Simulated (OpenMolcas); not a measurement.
# doublet PH+, step by step

We compute a single-point energy (ROHF/6-31G*), then a single-point energy (CASSCF(3,3)/6-31G*), then the energy (CASPT2(3,3)/6-31G*), then a single-point energy (SC-NEVPT2(3,3)/6-31G*), then a single-point energy (MRCI(3,3)/6-31G*) of doublet PH+. 

The results are computed with OpenMolcas 26.06.

**Experimental background.**

The values here are for the free PH radical in the gas phase and its deuterated form PD, all taken from reference works. For the X ³Σ⁻ ground state, an equilibrium P–H bond length of 1.422 Å is tabulated [2]. Rotational analysis of the emission bands of ³¹P²H gives r₀ = 1.429 Å in the same state and 1.461 Å in the excited A ³Π state [3], so the bond lengthens by 0.032 Å on excitation. The r₀ values are effective lengths for the lowest vibrational level and include zero-point motion, which makes them longer than the equilibrium length by roughly 0.01 Å.

The rotational constants B₀, from the electronic emission spectrum, are 8.412 cm⁻¹ (X ³Σ⁻) and 8.025 cm⁻¹ (A ³Π) for ³¹P¹H, and 4.363 and 4.175 cm⁻¹ for the same two states of ³¹P²H [3]. Deuteration nearly halves B₀ because it almost doubles the reduced mass, while the drop from X to A in both isotopologues reflects the longer bond of the excited state. These constants also refer to the lowest vibrational level, and so lie slightly below the equilibrium constants.

The harmonic frequency ωₑ of the ground state is tabulated as 2380 cm⁻¹ [2], but this is an old value, and later measurements give about 2365 cm⁻¹. The electron affinity of the neutral radical is 1.03 eV [1].

Sources

[1] a printed reference work, on molecular dipole moments, polarizabilities and electron affinities
[2] a printed reference work, on ab initio calculations of small molecule properties
[3] a printed reference work, on spectroscopic constants of diatomic molecules

This is context; the session makes no direct comparison.

## 1. Starting point

The species is PH+ (2 atoms), meant as a doublet with charge +1. SMILES of the parent species: `[PH]`. The shape is that of a GFN2-xTB optimisation. That shape belongs to the parent species and isn't relaxed for this state.

Bond lengths: P1–H2 1.399 Å.

## 2. A single-point energy at ROHF/6-31G(d) (spherical functions) (run 1)

struct.xyz reads:

```xyz
2

P      0.000000     0.000000     0.000000
H      0.000000     0.000000     1.399070
```

step1.input reads:

```
&GATEWAY
 BASLIB
 $CurrDir
 COORD
 struct.xyz
 BASIS
 6-31Gs
 GROUP
 NoSym

&SEWARD

&SCF
 UHF
 CHARGE
 1
 SPIN
 2
 SCRAMBLE
 0.25
 PRORBITALS
 1 1

&RASSCF
 FILEORB
 $Project.UnaOrb
 SPIN
 2
 NACTEL
 1 0 0
 INACTIVE
 7
 RAS2
 1
 OUTORBITALS
 Canonical
 ORBLISTING
 Nothing
```

The basis set 6-31G* is read from a file made from the Basis Set Exchange's data (not shown).

Launch:

```bash
$ export MOLCAS_MEM=1860
$ pymolcas step1.input > step1.log
```

What it wrote:

```text
--- Start Module: gateway ---
[...]
--- Stop Module: gateway /rc=_RC_ALL_IS_WELL_ ---
[...]
      Basis functions           20
[...]
--- Start Module: scf ---
[...]
       Convergence after  15 Iterations
[...]
::    Total SCF energy                               -340.9078154749
[...]
      Total spin, S                                     0.5052568646
[...]
--- Stop Module: scf /rc=_RC_ALL_IS_WELL_ ---
[...]
--- Start Module: rasscf ---
[...]
      Number of active orbitals                  1
[...]
      Spin quantum number                      0.5
[...]
      Active orbitals                            1
[...]
      Number of CSFs                             1
[...]
      Number of root(s) required                 1
[...]
      Convergence after  8 iterations
[...]
      printout of CI-coefficients larger than  0.05 for root  1
      energy=    -340.903487
      conf/sym  1     Coeff  Weight
             1  u   1.00000 1.00000
      Natural orbitals and occupation numbers for root  1
      sym 1:   1.000000
      ************************************************************************************************************************
      *                                                    Final results                                                     *
[...]
::    RASSCF root number  1 Total energy:   -340.90348657
[...]
      Total electronic charge=   15.000000
      Total            charge=    1.000000
[...]
      Dipole Moment (debye):
      Origin of the operator (angstrom)=    0.0000    0.0000    0.0441
                   X=  1.0076E-06               Y= -8.3496E-07               Z=  1.0470E+00           Total=  1.0470E+00
      Center of Charge (angstrom)
[...]
--- Stop Module: rasscf /rc=_RC_ALL_IS_WELL_ ---
[...]
```

Wall time 6.6 s (1 thread of AMD EPYC 7R43 (Zen 3), shared host); peak memory 0.37 GiB.

## 3. The energy at CASSCF(3,3)/6-31G(d) (spherical functions) (run 2)

struct.xyz is that of step 2.

step2.inp reads:

```
&gateway
baslib=$CurrDir
coord=struct.xyz
basis=6-31Gs
group=NoSym
&seward
&rasscf
fileorb=$CurrDir/step1.RasOrb
spin=2
nactel=3 0 0
inactive=6
ras2=3
orblisting=Nothing
```

The basis set 6-31G* is read from a file made from the Basis Set Exchange's data (not shown).

Launch:

```bash
$ export MOLCAS_MEM=1860
$ pymolcas step2.inp > step2.log
```

What it wrote:

```text
--- Start Module: gateway ---
[...]
--- Stop Module: gateway /rc=_RC_ALL_IS_WELL_ ---
--- Start Module: seward ---
[...]
      Basis functions           20
--- Stop Module: seward /rc=_RC_ALL_IS_WELL_ ---
[...]
--- Start Module: rasscf ---
[...]
      Number of active orbitals                  3
[...]
      Spin quantum number                      0.5
[...]
      Active orbitals                            3
[...]
      Number of CSFs                             8
[...]
      Number of root(s) required                 1
[...]
      Convergence after 13 iterations
[...]
      printout of CI-coefficients larger than  0.05 for root  1
      energy=    -340.922882
      conf/sym  111     Coeff  Weight
             1  2u0  -0.98600 0.97219
             8  0u2  -0.16677 0.02781
      Natural orbitals and occupation numbers for root  1
      sym 1:   1.944373   1.000000   0.055627
      ************************************************************************************************************************
      *                                                    Final results                                                     *
[...]
::    RASSCF root number  1 Total energy:   -340.92288167
[...]
      Total electronic charge=   15.000000
      Total            charge=    1.000000
[...]
      Dipole Moment (debye):
      Origin of the operator (angstrom)=    0.0000    0.0000    0.0441
                   X=  2.3167E-09               Y= -8.3208E-09               Z=  9.3616E-01           Total=  9.3616E-01
      Center of Charge (angstrom)
[...]
--- Stop Module: rasscf /rc=_RC_ALL_IS_WELL_ ---
[...]
```

It took 4.8 s on 1 thread of AMD EPYC 7R43 (Zen 3), shared host; peak memory 0.37 GiB.

## 4. The energy at CASPT2(3,3)/6-31G(d) (spherical functions) (run 3)

struct.xyz is that of step 3.

step3.inp reads:

```
&GATEWAY
BasLib=$CurrDir
Coord=struct.xyz
Basis=6-31Gs
Group=NoSym
&SEWARD
&RASSCF
FileOrb=$CurrDir/step2.RasOrb
Spin=2
Nactel=3 0 0
Inactive=6
Ras2=3
OrbListing=Nothing
&CASPT2
Imaginary=0.1
Frozen=5
```

The basis set 6-31G* is read from a file made from the Basis Set Exchange's data (not shown).

Launch:

```bash
$ export MOLCAS_MEM=1860
$ pymolcas step3.inp > step3.log
```

What it wrote:

```text
--- Start Module: gateway ---
[...]
--- Stop Module: gateway /rc=_RC_ALL_IS_WELL_ ---
[...]
      Basis functions           20
[...]
--- Start Module: rasscf ---
[...]
      Number of active orbitals                  3
[...]
      Spin quantum number                      0.5
[...]
      Active orbitals                            3
[...]
      Number of CSFs                             8
[...]
      Number of root(s) required                 1
[...]
      Convergence after  4 iterations
[...]
      printout of CI-coefficients larger than  0.05 for root  1
      energy=    -340.922882
      conf/sym  111     Coeff  Weight
             1  2u0  -0.98600 0.97219
             8  0u2  -0.16677 0.02781
      Natural orbitals and occupation numbers for root  1
      sym 1:   1.944373   1.000000   0.055627
      ************************************************************************************************************************
      *                                                    Final results                                                     *
[...]
::    RASSCF root number  1 Total energy:   -340.92288167
[...]
      Total electronic charge=   15.000000
      Total            charge=    1.000000
[...]
      Dipole Moment (debye):
      Origin of the operator (angstrom)=    0.0000    0.0000    0.0441
                   X=  1.7961E-09               Y= -4.6991E-09               Z=  9.3616E-01           Total=  9.3616E-01
      Center of Charge (angstrom)
[...]
--- Stop Module: rasscf /rc=_RC_ALL_IS_WELL_ ---
[...]
--- Start Module: caspt2 ---
[...]
 ###    WARNING: User changed nr of frozen orbitals.                         ###
 ###############################################################################
[...]
      E2 (Variational):          -0.0525596796
      Total energy:            -340.9754413540
[...]
      Reference weight:           0.97652
[...]
::    CASPT2 Root  1     Total energy:   -340.97544135
[...]
--- Stop Module: caspt2 /rc=_RC_ALL_IS_WELL_ ---
[...]
```

Run time: 5.1 s. Hardware: 1 thread of AMD EPYC 7R43 (Zen 3), shared host; peak memory 0.37 GiB.

## 5. The energy at SC-NEVPT2(3,3)/6-31G(d) (spherical functions) (run 4)

struct.xyz is that of step 4.

step4.inp reads:

```
* HP NEVPT2
&gateway
baslib=$CurrDir
coord=struct.xyz
basis=6-31Gs
group=NoSym
&seward
&rasscf
fileorb=$CurrDir/step2.RasOrb
spin=2
nactel=3 0 0
inactive=6
ras2=3
orblisting=Nothing
&caspt2
sc-nevpt2
frozen=5
```

The basis set 6-31G* is read from a file made from the Basis Set Exchange's data (not shown).

Launch:

```bash
$ export MOLCAS_MEM=1860
$ pymolcas step4.inp > step4.log
```

What it wrote:

```text
--- Start Module: gateway ---
[...]
--- Stop Module: gateway /rc=_RC_ALL_IS_WELL_ ---
[...]
      Basis functions           20
[...]
--- Start Module: rasscf ---
[...]
      Number of active orbitals                  3
[...]
      Spin quantum number                      0.5
[...]
      Active orbitals                            3
[...]
      Number of CSFs                             8
[...]
      Number of root(s) required                 1
[...]
      Convergence after  4 iterations
[...]
      printout of CI-coefficients larger than  0.05 for root  1
      energy=    -340.922882
      conf/sym  111     Coeff  Weight
             1  2u0  -0.98600 0.97219
             8  0u2  -0.16677 0.02781
      Natural orbitals and occupation numbers for root  1
      sym 1:   1.944373   1.000000   0.055627
      ************************************************************************************************************************
      *                                                    Final results                                                     *
[...]
::    RASSCF root number  1 Total energy:   -340.92288167
[...]
      Total electronic charge=   15.000000
      Total            charge=    1.000000
[...]
      Dipole Moment (debye):
      Origin of the operator (angstrom)=    0.0000    0.0000    0.0441
                   X=  1.7961E-09               Y= -4.6991E-09               Z=  9.3616E-01           Total=  9.3616E-01
      Center of Charge (angstrom)
[...]
--- Stop Module: rasscf /rc=_RC_ALL_IS_WELL_ ---
[...]
--- Start Module: caspt2 ---
[...]
 ###    WARNING: User changed nr of frozen orbitals.                         ###
 ###############################################################################
[...]
      E2 (Variational):          -0.0521918644
[...]
      E2 (Variational):          -0.0521424854
      Total energy:            -340.9750241598
[...]
      Reference weight:           0.97584
[...]
::    SC-NEVPT2 Root  1     Total energy:   -340.97502416
[...]
--- Stop Module: caspt2 /rc=_RC_ALL_IS_WELL_ ---
[...]
```

It took 5.1 s on 1 thread of AMD EPYC 7R43 (Zen 3), shared host; peak memory 0.37 GiB.

## 6. A single-point energy at MRCI(3,3)/6-31G(d) (spherical functions) (run 5)

struct.xyz is that of step 5.

step5.inp reads:

```
&GATEWAY
BasLib=$CurrDir
Coord=struct.xyz
Basis=6-31Gs
Group=NoSym
&SEWARD
&RASSCF
FileOrb=$CurrDir/step2.RasOrb
Spin=2
Nactel=3 0 0
Inactive=6
Ras2=3
OrbListing=Nothing
&MOTRA
LumOrb
Frozen=5
&GUGA
Electrons=5
Spin=2
Inactive=1
Active=3
CIAll=1
&MRCI
SDCI
```

The basis set 6-31G* is read from a file made from the Basis Set Exchange's data (not shown).

Launch:

```bash
$ export MOLCAS_MEM=1860
$ pymolcas step5.inp > step5.log
```

What it wrote:

```text
--- Start Module: gateway ---
[...]
--- Stop Module: gateway /rc=_RC_ALL_IS_WELL_ ---
[...]
      Basis functions           20
[...]
      Number of active orbitals                  3
[...]
      Spin quantum number                      0.5
[...]
      Active orbitals                            3
[...]
      Number of CSFs                             8
[...]
      Number of root(s) required                 1
[...]
      Convergence after  4 iterations
[...]
      printout of CI-coefficients larger than  0.05 for root  1
      energy=    -340.922882
      conf/sym  111     Coeff  Weight
             1  2u0  -0.98600 0.97219
             8  0u2  -0.16677 0.02781
      Natural orbitals and occupation numbers for root  1
      sym 1:   1.944373   1.000000   0.055627
      ************************************************************************************************************************
      *                                                    Final results                                                     *
[...]
::    RASSCF root number  1 Total energy:   -340.92288167
[...]
      Dipole Moment (debye):
      Origin of the operator (angstrom)=    0.0000    0.0000    0.0441
                   X=  1.7961E-09               Y= -4.6991E-09               Z=  9.3616E-01           Total=  9.3616E-01
      Center of Charge (angstrom)
[...]
      *** WARNING: Default frozen orbitals is overwritten by user input.
      *** Default values:   5
[...]
--- Start Module: guga ---
[...]
--- Stop Module: guga /rc=_RC_ALL_IS_WELL_ ---
--- Start Module: mrci ---
[...]
       (But an ACPF correction will be computed)
       USE THE DEFAULT ACPF G-VALUE GFAC=  0.40000000000000002
[...]
                      CI ENERGY:  -340.99273209
[...]
                ACPF CORRECTION:    -0.00189221
[...]
      Total electronic charge=   15.000000
      Total            charge=    1.000000
[...]
     ACPF CORRECTION:     -0.00189221
[...]
  CI State   1     Total energy:   -340.99273209     QDav:     -0.00321169     QACPF:     -0.00189221
[...]
--- Stop Module: mrci /rc=_RC_ALL_IS_WELL_ ---
[...]
```

Wall time 5.1 s (1 thread of AMD EPYC 7R43 (Zen 3), shared host); peak memory 0.36 GiB.

## 7. Outcome

| quantity | value |
| --- | --- |
| run 1, ROHF/6-31G*: total energy | -340.90349 Eh |
| run 2, CASSCF(3,3)/6-31G*: total energy | -340.92288 Eh |
| run 3, CASPT2(3,3)/6-31G*: total energy | -340.97544 Eh |
| run 4, SC-NEVPT2(3,3)/6-31G*: total energy | -340.97502 Eh |
| run 5, MRCI(3,3)/6-31G*: total energy | -340.99273 Eh |
